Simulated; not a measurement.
# LaS: relaxing cell and atoms and elastic constants, part 2 of 3

The task, for LaS: 3 runs in a chain (relaxing cell and atoms and elastic constants).

DFT PBE, scalar-relativistic, plane waves, PAW. The steps go on from the part before.

### 3 Elastic constants

It takes the final geometry of step 2.

Contents of input.yaml:

```yaml
crystal:
  lattice:
    - [0.0, 2.9414761934, 2.9414761934]
    - [2.9414761934, 0.0, 2.9414761934]
    - [2.9414761934, 2.9414761934, 0.0]
  atoms:
    - { symbol: La, position: [0.0, 0.0, 0.0] }
    - { symbol: S, position: [0.5, 0.5, 0.5] }
scf:
  occupations: { method: fermi_dirac, width: 0.05 }
output:
  eigenvalues: true
hamiltonian:
  xc: pbe
elastic:
  mode: relaxed_ion
  amplitude: 0.005
kpoints:
  mp_grid: { grid: [20, 20, 20] }
```

The run is started by

```sh
> dft run input.yaml --threads 4 --pin off --max-ram 8192MiB --backend cpu --events-out ev --progress --plain --runs-dir out
```

Output:

```text
Warning: RAYON_NUM_THREADS=4 ignored (pool sized by the plan → 4); use --threads N
Engine: dft, aarch64-unknown-linux-gnu
Pseudopotentials: kind: paw
Pseudopotential: La, paw, valence charge 11, recommended cutoff 420 eV (normal), La.paw
Pseudopotential: S, paw, valence charge 6, recommended cutoff 420 eV (normal), S.paw
Functional definition: PBE
  parameter kappa = 0.804
  parameter beta = 0.06672455060314922
  exchange = pbe_x(kappa = kappa, mu = beta*pi^2/3)
  correlation = pbe_c(beta = beta)
Crystal: 2 atoms, lattice volume = 50.901 Å³
Basis set: ecut = 420 eV, 965 PW (Γ), exchange–correlation on 60×60×60 points (8 copies of the dense FFT grid, shifted against one another)
Bands: 13, of which v1, the nominal top of the filled ones, is band 9 counted from 1 (8 counted from 0)
Symmetry: 48 space group operations
Space group: Fm-3m (ITA 225), of the structure as read, at distance tolerance 3.7e-5 Å
k-points: 256 of 8000
Non-local potential: La, projectors of the file, l = 0: 3, l = 1: 2, l = 2: 2, l = 3: 3
Non-local potential: S, projectors of the file, l = 0: 2, l = 1: 2, l = 2: 2
PAW form: soft (Blöchl's): semilocal exchange-correlation on the pseudo side does not see the compensation charge
PAW one-centre angular grid: La, 590 points (default); XC on 64 Gauss nodes
PAW one-centre angular grid: S, 110 points (default); XC on 64 Gauss nodes
Initial density: superposition of atomic densities (neutral atoms: chi_scale 0, normalization atom), corrected by the library's trained network
Initial wavefunctions: pseudopotential atomic-orbital guess
Functional: x = pbe(κ = 0.804, μ = 0.2195149727645171), c = pbe(β = 0.06672455060314922)
SCF iter   1: F=—  HF=-7156.505015 eV  |F-HF|=—  |Δ(HF+E_count)|=         —  Δρ=1.26e-3  dr2=6.22e-4  ethr=1.77e-3  ⟨swp⟩=4.3  Hψ=16741  notcnv=0
preconditioner: auto → Kerker (q_TF=auto, 2.273 Å⁻¹)  [metal: Δε(μ)=0.007 eV  Ē_g=11.701 eV  σ=0.050 eV  W_gap=0.03  n_scr=14 (ndim 8)  ℏωp=20.2 eV  f_vac=0.000  D(μ)=1.26/eV (n_scr^D=8)]
SCF iter   2: F=—  HF=-7156.504204 eV  |F-HF|=—  |Δ(HF+E_count)|=   8.11e-4  Δρ=6.20e-4  dr2=1.47e-4  ethr=3.66e-6  ⟨swp⟩=2.0  Hψ=8622  notcnv=0
SCF iter   3: F=—  HF=-7156.504297 eV  |F-HF|=—  |Δ(HF+E_count)|=   9.33e-5  Δρ=1.57e-4  dr2=1.16e-5  ethr=8.67e-7  ⟨swp⟩=3.0  Hψ=5673  notcnv=0
SCF iter   4: F=—  HF=-7156.504304 eV  |F-HF|=—  |Δ(HF+E_count)|=   6.70e-6  Δρ=6.27e-5  dr2=2.26e-6  ethr=6.80e-8  ⟨swp⟩=2.6  Hψ=5595  notcnv=0
SCF iter   5: F=—  HF=-7156.504305 eV  |F-HF|=—  |Δ(HF+E_count)|=   1.06e-6  Δρ=1.47e-5  dr2=7.51e-8  ethr=1.33e-8  ⟨swp⟩=2.8  Hψ=5308  notcnv=0
SCF iter   6: F=—  HF=-7156.504305 eV  |F-HF|=—  |Δ(HF+E_count)|=   3.18e-8  Δρ=2.90e-6  dr2=4.04e-9  ethr=4.42e-10  ⟨swp⟩=2.2  Hψ=5413  notcnv=0
SCF iter   7: F=—  HF=-7156.504305 eV  |F-HF|=—  |Δ(HF+E_count)|=   4.00e-9  Δρ=4.26e-7  dr2=5.20e-11  ethr=2.38e-11  ⟨swp⟩=2.2  Hψ=4579  notcnv=0
SCF iter   8: F=—  HF=-7156.504305 eV  |F-HF|=—  |Δ(HF+E_count)|=  8.64e-11  Δρ=6.52e-8  dr2=1.20e-12  ethr=3.06e-13 (applied; sched 1.00e-12)  ⟨swp⟩=2.2  Hψ=5440  notcnv=0
SCF iter   9: F=-7156.504305 eV  HF=-7156.504305 eV  |F-HF|=5.46e-12  |Δ(HF+E_count)|=  7.28e-12  Δρ=9.42e-9  dr2=6.25e-14  ethr=1.00e-12  ⟨swp⟩=5.0  Hψ=11331  notcnv=0
SCF 1 converged in 9 iterations: F = -7156.504305 eV  dr2 = 6.25e-14
Crystal: 2 atoms, lattice volume = 50.392 Å³
Basis set: ecut = 420 eV, 957 PW (Γ), exchange–correlation on 60×60×60 points (8 copies of the dense FFT grid, shifted against one another)
Symmetry: 16 space group operations
k-points: 641 of 8000
Initial density: handed on by an earlier stage of this run
Initial wavefunctions: those handed on with the density
iter 1 solved again at ethr=3.56e-6 eV; its pass at ethr=3.10e-3 eV (dr2=6.06e-4 eV) is discarded
SCF iter   1: F=—  HF=-7156.501404 eV  |F-HF|=—  |Δ(HF+E_count)|=         —  Δρ=9.53e-4  dr2=6.49e-4  ethr=3.56e-6  ⟨swp⟩=1.6  Hψ=75593  notcnv=0
preconditioner: auto → Kerker (q_TF=auto, 2.276 Å⁻¹)  [metal: Δε(μ)=0.003 eV  Ē_g=11.706 eV  σ=0.050 eV  W_gap=0.01  n_scr=14 (ndim 8)  ℏωp=20.3 eV  f_vac=0.000  D(μ)=1.25/eV (n_scr^D=8)]
SCF iter   2: F=—  HF=-7156.501244 eV  |F-HF|=—  |Δ(HF+E_count)|=   1.60e-4  Δρ=5.92e-4  dr2=2.68e-4  ethr=3.56e-6  ⟨swp⟩=1.0  Hψ=8333  notcnv=0
SCF iter   3: F=—  HF=-7156.501149 eV  |F-HF|=—  |Δ(HF+E_count)|=   9.55e-5  Δρ=1.10e-4  dr2=4.12e-6  ethr=1.58e-6  ⟨swp⟩=2.1  Hψ=11486  notcnv=0
SCF iter   4: F=—  HF=-7156.501149 eV  |F-HF|=—  |Δ(HF+E_count)|=   1.42e-7  Δρ=1.98e-5  dr2=2.26e-7  ethr=2.42e-8  ⟨swp⟩=2.3  Hψ=13096  notcnv=0
SCF iter   5: F=—  HF=-7156.501149 eV  |F-HF|=—  |Δ(HF+E_count)|=   3.09e-7  Δρ=6.15e-6  dr2=1.56e-8  ethr=1.33e-9  ⟨swp⟩=2.6  Hψ=13414  notcnv=0
SCF iter   6: F=—  HF=-7156.501149 eV  |F-HF|=—  |Δ(HF+E_count)|=   1.33e-8  Δρ=1.42e-6  dr2=1.05e-9  ethr=9.20e-11  ⟨swp⟩=2.4  Hψ=12271  notcnv=0
SCF iter   7: F=—  HF=-7156.501149 eV  |F-HF|=—  |Δ(HF+E_count)|=  6.97e-10  Δρ=4.14e-7  dr2=8.77e-11  ethr=6.19e-12  ⟨swp⟩=2.0  Hψ=12659  notcnv=0
SCF iter   8: F=—  HF=-7156.501149 eV  |F-HF|=—  |Δ(HF+E_count)|=  1.00e-11  Δρ=6.13e-8  dr2=1.45e-12  ethr=5.16e-13 (applied; sched 1.00e-12)  ⟨swp⟩=3.0  Hψ=14017  notcnv=0
SCF iter   9: F=-7156.501149 eV  HF=-7156.501149 eV  |F-HF|=3.64e-12  |Δ(HF+E_count)|=    0.00e0  Δρ=1.42e-8  dr2=9.44e-14  ethr=1.00e-12  ⟨swp⟩=4.7  Hψ=28412  notcnv=0
SCF 2 converged in 9 iterations: F = -7156.501149 eV  dr2 = 9.44e-14
Crystal: 2 atoms, lattice volume = 51.410 Å³
iter 1 solved again at ethr=7.22e-9 eV; its pass at ethr=3.10e-3 eV (dr2=1.23e-6 eV) is discarded
SCF iter   1: F=—  HF=-7156.501398 eV  |F-HF|=—  |Δ(HF+E_count)|=         —  Δρ=4.94e-5  dr2=1.23e-6  ethr=7.22e-9  ⟨swp⟩=2.1  Hψ=73094  notcnv=0
preconditioner: auto → Kerker (q_TF=auto, 2.269 Å⁻¹)  [metal: Δε(μ)=0.006 eV  Ē_g=11.663 eV  σ=0.050 eV  W_gap=0.03  n_scr=14 (ndim 8)  ℏωp=20.1 eV  f_vac=0.000  D(μ)=1.29/eV (n_scr^D=10)]
SCF iter   2: F=—  HF=-7156.501394 eV  |F-HF|=—  |Δ(HF+E_count)|=   3.56e-6  Δρ=2.78e-5  dr2=4.13e-7  ethr=7.22e-9  ⟨swp⟩=1.0  Hψ=8363  notcnv=0
SCF iter   3: F=—  HF=-7156.501394 eV  |F-HF|=—  |Δ(HF+E_count)|=   1.17e-7  Δρ=4.49e-6  dr2=1.37e-8  ethr=2.43e-9  ⟨swp⟩=2.1  Hψ=10763  notcnv=0
SCF iter   4: F=—  HF=-7156.501394 eV  |F-HF|=—  |Δ(HF+E_count)|=  3.20e-10  Δρ=1.55e-6  dr2=1.34e-9  ethr=8.08e-11  ⟨swp⟩=2.0  Hψ=12521  notcnv=0
SCF iter   5: F=—  HF=-7156.501394 eV  |F-HF|=—  |Δ(HF+E_count)|=  1.21e-10  Δρ=4.20e-7  dr2=9.84e-11  ethr=7.89e-12  ⟨swp⟩=2.3  Hψ=13295  notcnv=0
SCF iter   6: F=—  HF=-7156.501394 eV  |F-HF|=—  |Δ(HF+E_count)|=  3.46e-11  Δρ=1.29e-7  dr2=7.66e-12  ethr=5.79e-13 (applied; sched 1.00e-12)  ⟨swp⟩=2.5  Hψ=12170  notcnv=0
SCF iter   7: F=—  HF=-7156.501394 eV  |F-HF|=—  |Δ(HF+E_count)|=  5.46e-12  Δρ=2.36e-8  dr2=2.92e-13  ethr=4.50e-14 (applied; sched 1.00e-12)  ⟨swp⟩=2.5  Hψ=12060  notcnv=0
SCF iter   8: F=-7156.501394 eV  HF=-7156.501394 eV  |F-HF|=9.09e-13  |Δ(HF+E_count)|=  9.09e-13  Δρ=4.14e-9  dr2=8.48e-15  ethr=1.00e-12  ⟨swp⟩=4.4  Hψ=27769  notcnv=0
SCF 3 converged in 8 iterations: F = -7156.501394 eV  dr2 = 8.48e-15
Crystal: 2 atoms, lattice volume = 51.155 Å³
SCF iter   1: F=—  HF=-7156.503561 eV  |F-HF|=—  |Δ(HF+E_count)|=         —  Δρ=1.01e-6  dr2=3.12e-11  ethr=1.00e-12  ⟨swp⟩=13.5  Hψ=92467  notcnv=0
preconditioner: auto → Kerker (q_TF=auto, 2.271 Å⁻¹)  [metal: Δε(μ)=0.004 eV  Ē_g=11.672 eV  σ=0.050 eV  W_gap=0.02  n_scr=14 (ndim 8)  ℏωp=20.1 eV  f_vac=0.000  D(μ)=1.28/eV (n_scr^D=8)]
SCF iter   2: F=—  HF=-7156.503561 eV  |F-HF|=—  |Δ(HF+E_count)|=   3.40e-9  Δρ=5.13e-7  dr2=8.55e-12  ethr=1.84e-13 (applied; sched 1.00e-12)  ⟨swp⟩=1.3  Hψ=14512  notcnv=0
SCF iter   3: F=—  HF=-7156.503561 eV  |F-HF|=—  |Δ(HF+E_count)|=   1.17e-9  Δρ=2.40e-8  dr2=2.05e-13  ethr=5.03e-14 (applied; sched 1.00e-12)  ⟨swp⟩=2.8  Hψ=14082  notcnv=0
SCF iter   4: F=-7156.503561 eV  HF=-7156.503561 eV  |F-HF|=1.82e-12  |Δ(HF+E_count)|=  9.09e-13  Δρ=6.19e-9  dr2=2.37e-14  ethr=1.00e-12  ⟨swp⟩=4.0  Hψ=27097  notcnv=0
SCF 4 converged in 4 iterations: F = -7156.503561 eV  dr2 = 2.37e-14
Crystal: 2 atoms, lattice volume = 50.646 Å³
SCF iter   1: F=—  HF=-7156.503534 eV  |F-HF|=—  |Δ(HF+E_count)|=         —  Δρ=2.77e-7  dr2=2.38e-11  ethr=1.00e-12  ⟨swp⟩=13.8  Hψ=94348  notcnv=0
preconditioner: auto → Kerker (q_TF=auto, 2.274 Å⁻¹)  [metal: Δε(μ)=0.007 eV  Ē_g=11.690 eV  σ=0.050 eV  W_gap=0.04  n_scr=14 (ndim 8)  ℏωp=20.2 eV  f_vac=0.000  D(μ)=1.26/eV (n_scr^D=8)]
SCF iter   2: F=—  HF=-7156.503534 eV  |F-HF|=—  |Δ(HF+E_count)|=  6.28e-11  Δρ=1.45e-7  dr2=6.72e-12  ethr=1.40e-13 (applied; sched 1.00e-12)  ⟨swp⟩=1.4  Hψ=15018  notcnv=0
SCF iter   3: F=—  HF=-7156.503534 eV  |F-HF|=—  |Δ(HF+E_count)|=  2.00e-11  Δρ=2.32e-8  dr2=2.46e-13  ethr=3.95e-14 (applied; sched 1.00e-12)  ⟨swp⟩=2.7  Hψ=13856  notcnv=0
SCF iter   4: F=-7156.503534 eV  HF=-7156.503534 eV  |F-HF|=9.09e-13  |Δ(HF+E_count)|=    0.00e0  Δρ=4.69e-9  dr2=1.53e-14  ethr=1.00e-12  ⟨swp⟩=4.1  Hψ=27432  notcnv=0
SCF 5 converged in 4 iterations: F = -7156.503534 eV  dr2 = 1.53e-14
Crystal: 2 atoms, lattice volume = 50.900 Å³
Symmetry: 8 space group operations
k-points: 1166 of 8000
iter 1 solved again at ethr=5.40e-7 eV; its pass at ethr=3.10e-3 eV (dr2=9.18e-5 eV) is discarded
SCF iter   1: F=—  HF=-7156.503963 eV  |F-HF|=—  |Δ(HF+E_count)|=         —  Δρ=3.09e-4  dr2=6.10e-5  ethr=5.40e-7  ⟨swp⟩=2.0  Hψ=137404  notcnv=0
preconditioner: auto → Kerker (q_TF=auto, 2.273 Å⁻¹)  [metal: Δε(μ)=0.001 eV  Ē_g=11.684 eV  σ=0.050 eV  W_gap=0.01  n_scr=14 (ndim 8)  ℏωp=20.2 eV  f_vac=0.000  D(μ)=1.27/eV (n_scr^D=8)]
SCF iter   2: F=—  HF=-7156.503951 eV  |F-HF|=—  |Δ(HF+E_count)|=   1.20e-5  Δρ=1.89e-4  dr2=2.51e-5  ethr=3.59e-7  ⟨swp⟩=1.2  Hψ=15383  notcnv=0
SCF iter   3: F=—  HF=-7156.503943 eV  |F-HF|=—  |Δ(HF+E_count)|=   7.54e-6  Δρ=2.79e-5  dr2=4.54e-7  ethr=1.47e-7  ⟨swp⟩=2.5  Hψ=23624  notcnv=0
SCF iter   4: F=—  HF=-7156.503943 eV  |F-HF|=—  |Δ(HF+E_count)|=   9.28e-8  Δρ=6.51e-6  dr2=2.57e-8  ethr=2.67e-9  ⟨swp⟩=2.4  Hψ=21827  notcnv=0
SCF iter   5: F=—  HF=-7156.503943 eV  |F-HF|=—  |Δ(HF+E_count)|=   9.75e-9  Δρ=2.08e-6  dr2=2.22e-9  ethr=1.51e-10  ⟨swp⟩=2.8  Hψ=26096  notcnv=0
SCF iter   6: F=—  HF=-7156.503943 eV  |F-HF|=—  |Δ(HF+E_count)|=   1.28e-9  Δρ=4.87e-7  dr2=1.17e-10  ethr=1.30e-11  ⟨swp⟩=2.1  Hψ=21388  notcnv=0
SCF iter   7: F=—  HF=-7156.503943 eV  |F-HF|=—  |Δ(HF+E_count)|=  1.00e-10  Δρ=1.19e-7  dr2=4.13e-12  ethr=6.88e-13 (applied; sched 1.00e-12)  ⟨swp⟩=2.8  Hψ=24703  notcnv=0
SCF iter   8: F=-7156.503943 eV  HF=-7156.503943 eV  |F-HF|=3.64e-12  |Δ(HF+E_count)|=  5.46e-12  Δρ=1.63e-8  dr2=9.09e-14  ethr=1.00e-12  ⟨swp⟩=3.9  Hψ=65019  notcnv=0
SCF 6 converged in 8 iterations: F = -7156.503943 eV  dr2 = 9.09e-14
iter 1 solved again at ethr=5.15e-10 eV; its pass at ethr=3.10e-3 eV (dr2=8.75e-8 eV) is discarded
SCF iter   1: F=—  HF=-7156.503945 eV  |F-HF|=—  |Δ(HF+E_count)|=         —  Δρ=1.30e-5  dr2=8.60e-8  ethr=5.15e-10  ⟨swp⟩=2.7  Hψ=134405  notcnv=0
preconditioner: auto → Kerker (q_TF=auto, 2.273 Å⁻¹)  [metal: Δε(μ)=0.002 eV  Ē_g=11.684 eV  σ=0.050 eV  W_gap=0.01  n_scr=14 (ndim 8)  ℏωp=20.2 eV  f_vac=0.000  D(μ)=1.27/eV (n_scr^D=8)]
SCF iter   2: F=—  HF=-7156.503943 eV  |F-HF|=—  |Δ(HF+E_count)|=   1.80e-6  Δρ=6.30e-6  dr2=1.84e-8  ethr=5.06e-10  ⟨swp⟩=2.7  Hψ=25154  notcnv=0
SCF iter   3: F=—  HF=-7156.503943 eV  |F-HF|=—  |Δ(HF+E_count)|=   5.43e-9  Δρ=1.66e-6  dr2=1.03e-9  ethr=1.08e-10  ⟨swp⟩=2.8  Hψ=25353  notcnv=0
SCF iter   4: F=—  HF=-7156.503943 eV  |F-HF|=—  |Δ(HF+E_count)|=   1.32e-9  Δρ=3.54e-7  dr2=6.98e-11  ethr=6.03e-12  ⟨swp⟩=2.7  Hψ=24471  notcnv=0
SCF iter   5: F=—  HF=-7156.503943 eV  |F-HF|=—  |Δ(HF+E_count)|=  4.46e-11  Δρ=8.45e-8  dr2=4.51e-12  ethr=4.10e-13 (applied; sched 1.00e-12)  ⟨swp⟩=2.1  Hψ=21272  notcnv=0
SCF iter   6: F=—  HF=-7156.503943 eV  |F-HF|=—  |Δ(HF+E_count)|=  6.37e-12  Δρ=1.85e-8  dr2=2.01e-13  ethr=2.65e-14 (applied; sched 1.00e-12)  ⟨swp⟩=2.4  Hψ=22566  notcnv=0
SCF iter   7: F=-7156.503943 eV  HF=-7156.503943 eV  |F-HF|=1.82e-12  |Δ(HF+E_count)|=  1.82e-12  Δρ=3.41e-9  dr2=5.38e-15  ethr=1.00e-12  ⟨swp⟩=4.0  Hψ=49804  notcnv=0
SCF 7 converged in 7 iterations: F = -7156.503943 eV  dr2 = 5.38e-15
SCF iter   1: F=—  HF=-7156.504215 eV  |F-HF|=—  |Δ(HF+E_count)|=         —  Δρ=6.99e-7  dr2=1.47e-11  ethr=1.00e-12  ⟨swp⟩=13.7  Hψ=166566  notcnv=0
preconditioner: auto → Kerker (q_TF=auto, 2.273 Å⁻¹)  [metal: Δε(μ)=0.005 eV  Ē_g=11.682 eV  σ=0.050 eV  W_gap=0.03  n_scr=14 (ndim 8)  ℏωp=20.2 eV  f_vac=0.000  D(μ)=1.27/eV (n_scr^D=8)]
SCF iter   2: F=—  HF=-7156.504215 eV  |F-HF|=—  |Δ(HF+E_count)|=   1.59e-9  Δρ=3.59e-7  dr2=5.37e-12  ethr=8.62e-14 (applied; sched 1.00e-12)  ⟨swp⟩=1.2  Hψ=24805  notcnv=0
SCF iter   3: F=—  HF=-7156.504215 eV  |F-HF|=—  |Δ(HF+E_count)|=  5.45e-10  Δρ=3.29e-8  dr2=2.11e-13  ethr=3.16e-14 (applied; sched 1.00e-12)  ⟨swp⟩=2.6  Hψ=25116  notcnv=0
SCF iter   4: F=-7156.504215 eV  HF=-7156.504215 eV  |F-HF|=2.73e-12  |Δ(HF+E_count)|=  2.73e-12  Δρ=3.19e-9  dr2=5.76e-15  ethr=1.00e-12  ⟨swp⟩=4.1  Hψ=50047  notcnv=0
SCF 8 converged in 4 iterations: F = -7156.504215 eV  dr2 = 5.76e-15
SCF iter   1: F=—  HF=-7156.504215 eV  |F-HF|=—  |Δ(HF+E_count)|=         —  Δρ=6.98e-7  dr2=1.45e-11  ethr=1.00e-12  ⟨swp⟩=13.7  Hψ=168104  notcnv=0
SCF iter   2: F=—  HF=-7156.504215 eV  |F-HF|=—  |Δ(HF+E_count)|=   1.59e-9  Δρ=3.59e-7  dr2=5.28e-12  ethr=8.53e-14 (applied; sched 1.00e-12)  ⟨swp⟩=1.1  Hψ=25024  notcnv=0
SCF iter   3: F=—  HF=-7156.504215 eV  |F-HF|=—  |Δ(HF+E_count)|=  5.45e-10  Δρ=3.17e-8  dr2=2.11e-13  ethr=3.10e-14 (applied; sched 1.00e-12)  ⟨swp⟩=2.6  Hψ=25128  notcnv=0
SCF iter   4: F=-7156.504215 eV  HF=-7156.504215 eV  |F-HF|=1.82e-12  |Δ(HF+E_count)|=  7.28e-12  Δρ=3.24e-9  dr2=5.07e-15  ethr=1.00e-12  ⟨swp⟩=4.1  Hψ=50110  notcnv=0
SCF 9 converged in 4 iterations: F = -7156.504215 eV  dr2 = 5.07e-15
SCF converged after 9 iterations
Free energy (F): -7156.504305 eV
Harris-Foulkes:  -7156.504305 eV  (|F-HF|=5.46e-12)
Internal energy: -7156.494017 eV  (E = F + TS)
E sigma→0 (E₀):  -7156.499161 eV
Entropy (-TS):   -0.010288 eV (-5.144 meV/atom)
Fermi energy:    11.573689 eV
--- Per-component energies (eV) ---
  E_band       = -24.130295
  E_kinetic    = 300.547816
  E_local      = -395.840529  (includes V_loc(G=0)·N_el)
  E_nonlocal   = 124.738915
  E_hartree    = 126.273258
  E_xc         = -237.608617
  E_vxc        = -236.624075  (∫ρ·V_xc dr)
  E_paw        = -6017.608864  (= ΣΔE_a)
  E_vpaw       = -69.498945  (= ΣTr[D̂ρ^β])
  E_aug_tail   = 0.000001  (compensation charges beyond the density's cutoff)
  E_ewald      = -1056.995998
  E_smearing   = -0.010288  (= −TS)
  E_closure    = 0.000000  (closes the sum)
  Σ components = -7156.504305   (vs F -7156.504305, Δ=0.00e0)
--- Forces (eV/Å), atoms counted from 1 ---
  atom   1  La    -0.00000000    -0.00000000    -0.00000000
  atom   2  S      0.00000000     0.00000000     0.00000000
  max |Σ_I F_I| component: 6.25e-30 eV/Å
--- Stress (GPa, compression-positive) ---
       -0.001470       0.000000       0.000000
       -0.000000      -0.001470      -0.000000
        0.000000       0.000000      -0.001470
  P = ⅓ Tr σ = -0.0015 GPa (-0.015 kbar)
--- Band table (eV; the first three rows and the last of 256) ---
  k-point 0: bands = ["-21.5483", "-5.0650", "-5.0650", "-5.0650", "-2.3357", "8.2892", "8.2892", "8.2892", "11.7704", "11.7704", "11.7704", "12.7205", "12.7205"]
  k-point 1: bands = ["-21.5466", "-5.1064", "-5.0664", "-5.0664", "-2.2883", "8.1984", "8.2359", "8.2359", "11.7509", "11.8060", "11.8060", "12.7786", "12.7786"]
  k-point 2: bands = ["-21.5416", "-5.2194", "-5.0703", "-5.0703", "-2.1573", "7.9540", "8.0906", "8.0906", "11.7133", "11.9086", "11.9086", "12.9199", "12.9199"]
  k-point 255: bands = ["-21.4547", "-5.5354", "-5.5295", "-5.5295", "-1.6875", "6.8622", "7.7859", "7.7859", "12.0114", "12.0114", "13.2248", "13.2248", "13.2850"]
--- Elastic constants: 2 strain directions × 4 members + reference (group order 48) ---
  dense FFT box of the reference and of every strained cell: 30×30×30
  strains applied: 11, 23; error gains: componentwise 1.00 (the most a stress slope's error grows in a printed constant), spectral 1.73 (1 for all six strains in a standard setting)
  C = ∂σ_k/∂η_j (tension-positive GPa; Voigt order 11 22 33 23 13 12):
       190.830     24.687     24.687     -0.000      0.000     -0.000
        24.687    190.830     24.687     -0.000      0.000     -0.000
        24.687     24.687    190.830     -0.000     -0.000      0.000
         0.000     -0.000     -0.000     22.829     -0.000     -0.000
         0.000      0.000     -0.000      0.000     22.829      0.000
        -0.000      0.000     -0.000     -0.000     -0.000     22.829
  reference stress σ⁰ (GPa):      0.001      0.001      0.001     -0.000     -0.000      0.000
  C* (energy form; C + prestress term) asymmetry max|C*_kj − C*_jk| = 7.105e-15 GPa — a small one proves nothing (zero by symmetry where the batch's group is 432, −43m or m−3m); a large one is finite-difference/SCF noise where every solve meets its electron count
  moduli (Voigt/Reuss/Hill, GPa): K = 80.07/80.07/80.07   G = 46.93/32.16/39.54   E = 101.86   ν = 0.288
  mechanically stable: yes (min eigenvalue of sym C = 22.83 GPa)
  strain η (Voigt 11):  stress-route row diagonal C_11 = 190.83 GPa, energy-path curvature d²(F+E_count+ΔE)/dδ²/Ω₀ = 190.83 GPa
    cells at ±δ against ±2δ: C11 190.92 and 191.20 GPa, apart by 0.14 % of the column's largest entry
         δ    σ_11 (GPa)             F (eV)   n_scf  n_hpsi   n_pw
    -1.000e-2      -2.0311       -7156.5011488       9  202619   1006   relax 0 steps, max|allowed force component| 1.04e-29 eV/Å
    -5.000e-3      -0.9833       -7156.5035342       4  164054   1006   relax 0 steps, max|allowed force component| 5.67e-31 eV/Å
     5.000e-3       0.9259       -7156.5035611       4  161552   1018   relax 0 steps, max|allowed force component| 9.37e-31 eV/Å
     1.000e-2       1.7928       -7156.5013940       8  183441   1019   relax 0 steps, max|allowed force component| 3.35e-30 eV/Å
  strain η (Voigt 23):  stress-route row diagonal C_44 = 22.83 GPa, energy-path curvature d²(F+E_count+ΔE)/dδ²/Ω₀ = 22.83 GPa
    cells at ±δ against ±2δ: C44 22.83 and 22.82 GPa, apart by 0.01 % of the column's largest entry
         δ    σ_23 (GPa)             F (eV)   n_scf  n_hpsi   n_pw
    -1.000e-2      -0.2282       -7156.5039430       8  359774   1014   relax 0 steps, max|allowed force component| 2.37e-29 eV/Å
    -5.000e-3      -0.1141       -7156.5042150       4  292682   1014   relax 0 steps, max|allowed force component| 2.66e-30 eV/Å
     5.000e-3       0.1141       -7156.5042150       4  290818   1014   relax 0 steps, max|allowed force component| 1.48e-29 eV/Å
     1.000e-2       0.2282       -7156.5039430       7  327277   1014   relax 0 steps, max|allowed force component| 1.77e-30 eV/Å
```

Run time: 77 s. Hardware: 4 threads of Arm Neoverse V1, shared host; peak memory 1 GiB.

What follows for a polycrystal (Hill averages; density 5.577 g/cm³):

| quantity | value |
| --- | --- |
| bulk modulus B | 80.1 GPa |
| shear modulus G | 39.5 GPa |
| B/G | 2.02 |
| universal anisotropy index | 2.30 |
| sound speeds v_l, v_t | 4879, 2663 m/s |
| Debye temperature Θ | 301 K |

Young's modulus by Cartesian direction:

| direction | E (GPa) |
| --- | --- |
| (1, 0, 0) | 185 |
| (0, 1, 0) | 185 |
| (0, 0, 1) | 185 |
| (1, 1, 0) | 75 |
| (1, 0, 1) | 75 |
| (0, 1, 1) | 75 |
| (1, 1, 1) | 63 |

(Continued in part 3 of 3.)
